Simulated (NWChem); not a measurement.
# MP2/cc-pVTZ run of ClF (chlorine monofluoride)

Aim: the vertical singlet–triplet gap of ClF (chlorine monofluoride) at MP2/cc-pVTZ, from 2 runs. 

The calculation is run with NWChem 7.3.0.

4 further runs of the same task are left out: 2 that didn't finish, 2 set aside as unsound or not needed.

**Experimental background.**

These values for the free ClF molecule come from reference works and suit a general check of a calculation better than a fine test.

The equilibrium Cl–F distance is given as $1.63$ Å [4], and a second compilation has $1.6281$ Å [5]. The two agree on rounding, and the equilibrium distance can be set directly beside a computed energy minimum.

For the bond dissociation energy, the compiled values are $61.0$ kcal/mol at 298 K [1], $60.5$ kcal/mol [2] and $60.3$ kcal/mol [3], a span of $0.7$ kcal/mol. A static bond energy computed without spin-orbit coupling lies above the 0 K dissociation energy by roughly 2 kcal/mol, about half of it zero-point energy and half the spin-orbit lowering of the free atoms, while the 298 K enthalpy is itself roughly 1 kcal/mol above the 0 K value.

The formation enthalpies agree less well. At 298 K one compilation gives $-13.5$ kcal/mol [10] and another $-50.3$ kJ/mol [11], or about $-12$ kcal/mol; an old value for 0 K is $-12.12 \pm 0.6$ kcal/mol [9]. The quantity hardly changes between these temperatures, so all three can be compared. Taken with the well-known enthalpies of the free atoms, the 298 K bond energy implies about $-13$ kcal/mol, which favours the more negative figure; the other two are doubtful.

The dipole moment is $0.88$ D [4] or $0.89$ D [6], which tests the magnitude of a computed dipole to about a hundredth of a debye.

The quadrupole coupling constant $eqQ$ of $^{35}$Cl is $-146.0$ MHz [8], and the same magnitude appears unsigned in another compilation [7]. A computed field gradient at chlorine must first be converted with a nuclear quadrupole moment, whose adopted value affects the comparison.

Sources

[1] a printed reference work, on bond dissociation energies of gaseous molecules
[2] a printed reference work, on bond properties of heteronuclear diatomic molecules
[3] a printed reference work, on bond lengths and energies of heteronuclear diatomics
[4] a printed reference work, on bond lengths and dipole moments of small molecules
[5] a printed reference work, on bond force constants and lengths of diatomic molecules
[6] a printed reference work, on preparation and properties of halogen fluorides
[7] a printed reference work, on nuclear quadrupole coupling in diatomic halides
[8] a printed reference work, on nuclear quadrupole coupling constants in molecules
[9] a printed reference work, on enthalpies of formation of small gas molecules
[10] a printed reference work, on thermodynamic properties of gaseous interhalogen compounds
[11] a printed reference work, on standard thermodynamic properties of inorganic substances

The runs below aren't set against these values.

### Step 1. The molecule

ClF has 2 atoms, charge 0, and is taken as a singlet. SMILES: `FCl`. The coordinates come from a PBE0-D4/def2-TZVP relaxation.

Bond lengths: F1–Cl2 1.620 Å.

### Step 2. Energy and forces at MP2/cc-pVTZ

The input, run.py:

```python
from ase import Atoms
from ase.calculators.nwchem import NWChem

mol = Atoms('FCl', positions=[
    [-0.000000, -0.000000, 0.031290],
    [0.000000, 0.000000, 1.650960],
])

calc = NWChem(
    label='clf',
    theory='mp2',
    memory='2200 mb',
    basis='cc-pVTZ',
    basispar='spherical bse',
    scf={'nopen': '0', 'rhf': None, 'thresh': '1e-08', 'maxiter': '80'},
    mp2={'freeze': 'core 6', 'tight': None},
)
mol.calc = calc

forces = mol.get_forces()
e = mol.get_potential_energy()
print(f"E = {e:.6f} eV")
print("forces (eV/A):")
for s, f in zip(mol.symbols, forces):
    print(f"{s:2s} {f[0]:10.5f} {f[1]:10.5f} {f[2]:10.5f}")
```

The run is started by

```bash
$ export ASE_NWCHEM_COMMAND="nwchem PREFIX.nwi > PREFIX.nwo"
$ python run.py
```

Log:

```text
E = -15220.572326 eV
forces (eV/A):
F    -0.00000   -0.00000   -0.49622
Cl    0.00000    0.00000    0.49622
```

The calculator wrote clf.nwi:

```
title "clf"

permanent_dir clf

scratch_dir clf

start clf

geometry units angstrom nocenter noautosym noautoz
  F  -0.0000000000000000e+00 -0.0000000000000000e+00 3.1289999999999998e-02
  Cl 0.0000000000000000e+00 0.0000000000000000e+00 1.6509600000000000e+00
end

memory 2200 mb

basis spherical bse noprint
   * library cc-pVTZ
end

scf
  nopen 0
  rhf
  thresh 1e-08
  maxiter 80
end
mp2
  freeze core 6
  tight
end

task mp2 gradient
```

clf.nwo (excerpt; [...] marks lines left out):

```text
[...]
         Total SCF energy =   -558.901315811186
      One-electron energy =   -873.438129802936
      Two-electron energy =    264.548779949659
 Nuclear repulsion energy =     49.988034042091
[... 3 lines left out ...]
             Final eigenvalues
[... 27 lines left out ...]
                       ROHF Final Molecular Orbital Analysis
[...]
                         mp2 ENERGY GRADIENTS
    atom               coordinates                        gradient
                 x          y          z           x          y          z
   1 F       0.000000   0.000000   0.059130    0.000000   0.000000   0.009650
   2 Cl      0.000000   0.000000   3.119862   -0.000000  -0.000000  -0.009650
[...]
```

It took 44 s on 1 thread of Intel Xeon Platinum 8375C at 2.90GHz (Ice Lake), shared host; peak memory 0.15 GiB.

### Step 3. The triplet: a single-point energy at UMP2/cc-pVTZ

The input, clf.xyz:

```xyz
2

F      0.000000     0.000000     0.031290
Cl     0.000000     0.000000     1.650960
```

The input, clf.nw:

```
start clf
memory total 2200 mb

geometry noautosym nocenter noautoz
  load clf.xyz
end

basis spherical bse
  * library cc-pVTZ
end

scf
  triplet
  uhf
  thresh 1e-08
  maxiter 80
  print medium
end

mp2
  freeze core 6
  tight
end

task mp2 energy
```

The run is started by

```bash
$ nwchem clf.nw > clf.out
```

Log:

```text
[...]
  functions       =    64
[...]
  wavefunction    = UHF
[...]
         Total SCF energy =   -558.790006661153
      One electron energy =   -873.498955150456
      Two electron energy =    264.720914447212
 Nuclear repulsion energy =     49.988034042091
                       Sz =      1.0000
                 Sz(Sz+1) =      2.0000
                      S^2 =      2.0225
[...]
          Total MP2 energy          -559.214546124215
[...]
```

Wall time 42 s (1 thread of Intel Xeon Platinum 8375C at 2.90GHz (Ice Lake), shared host); peak memory 0.13 GiB.

### Step 4. What came out

At MP2/cc-pVTZ, 6 core orbitals frozen:

```
                                                           quantity          value
                                              singlet: total energy  -559.34572 Eh
   singlet: dipole moment (of the density that the program reports)         0.93 D
                       singlet: HOMO energy (Hartree–Fock orbitals)      -13.34 eV
                       singlet: LUMO energy (Hartree–Fock orbitals)        1.89 eV
                     singlet: HOMO–LUMO gap (Hartree–Fock orbitals)       15.23 eV
               singlet: correlation energy (6 core orbitals frozen)     -444.4 mEh
                                  singlet: largest force on an atom     0.496 eV/Å
                                              triplet: total energy  -559.21455 Eh
triplet: HOMO energy (Hartree–Fock orbitals) (highest over α and β)      -10.30 eV
 triplet: LUMO energy (Hartree–Fock orbitals) (lowest over α and β)       -1.09 eV
               triplet: correlation energy (6 core orbitals frozen)     -424.5 mEh
                         triplet: ⟨S²⟩ of the reference determinant          2.022
                   vertical energy of the triplet above the singlet       3.569 eV
```

**Reading.** At this shape the triplet lies 3.57 eV (82 kcal/mol) above the singlet. The largest force (singlet) is 0.50 eV/Å: the shape isn't a stationary point for this species at this level.
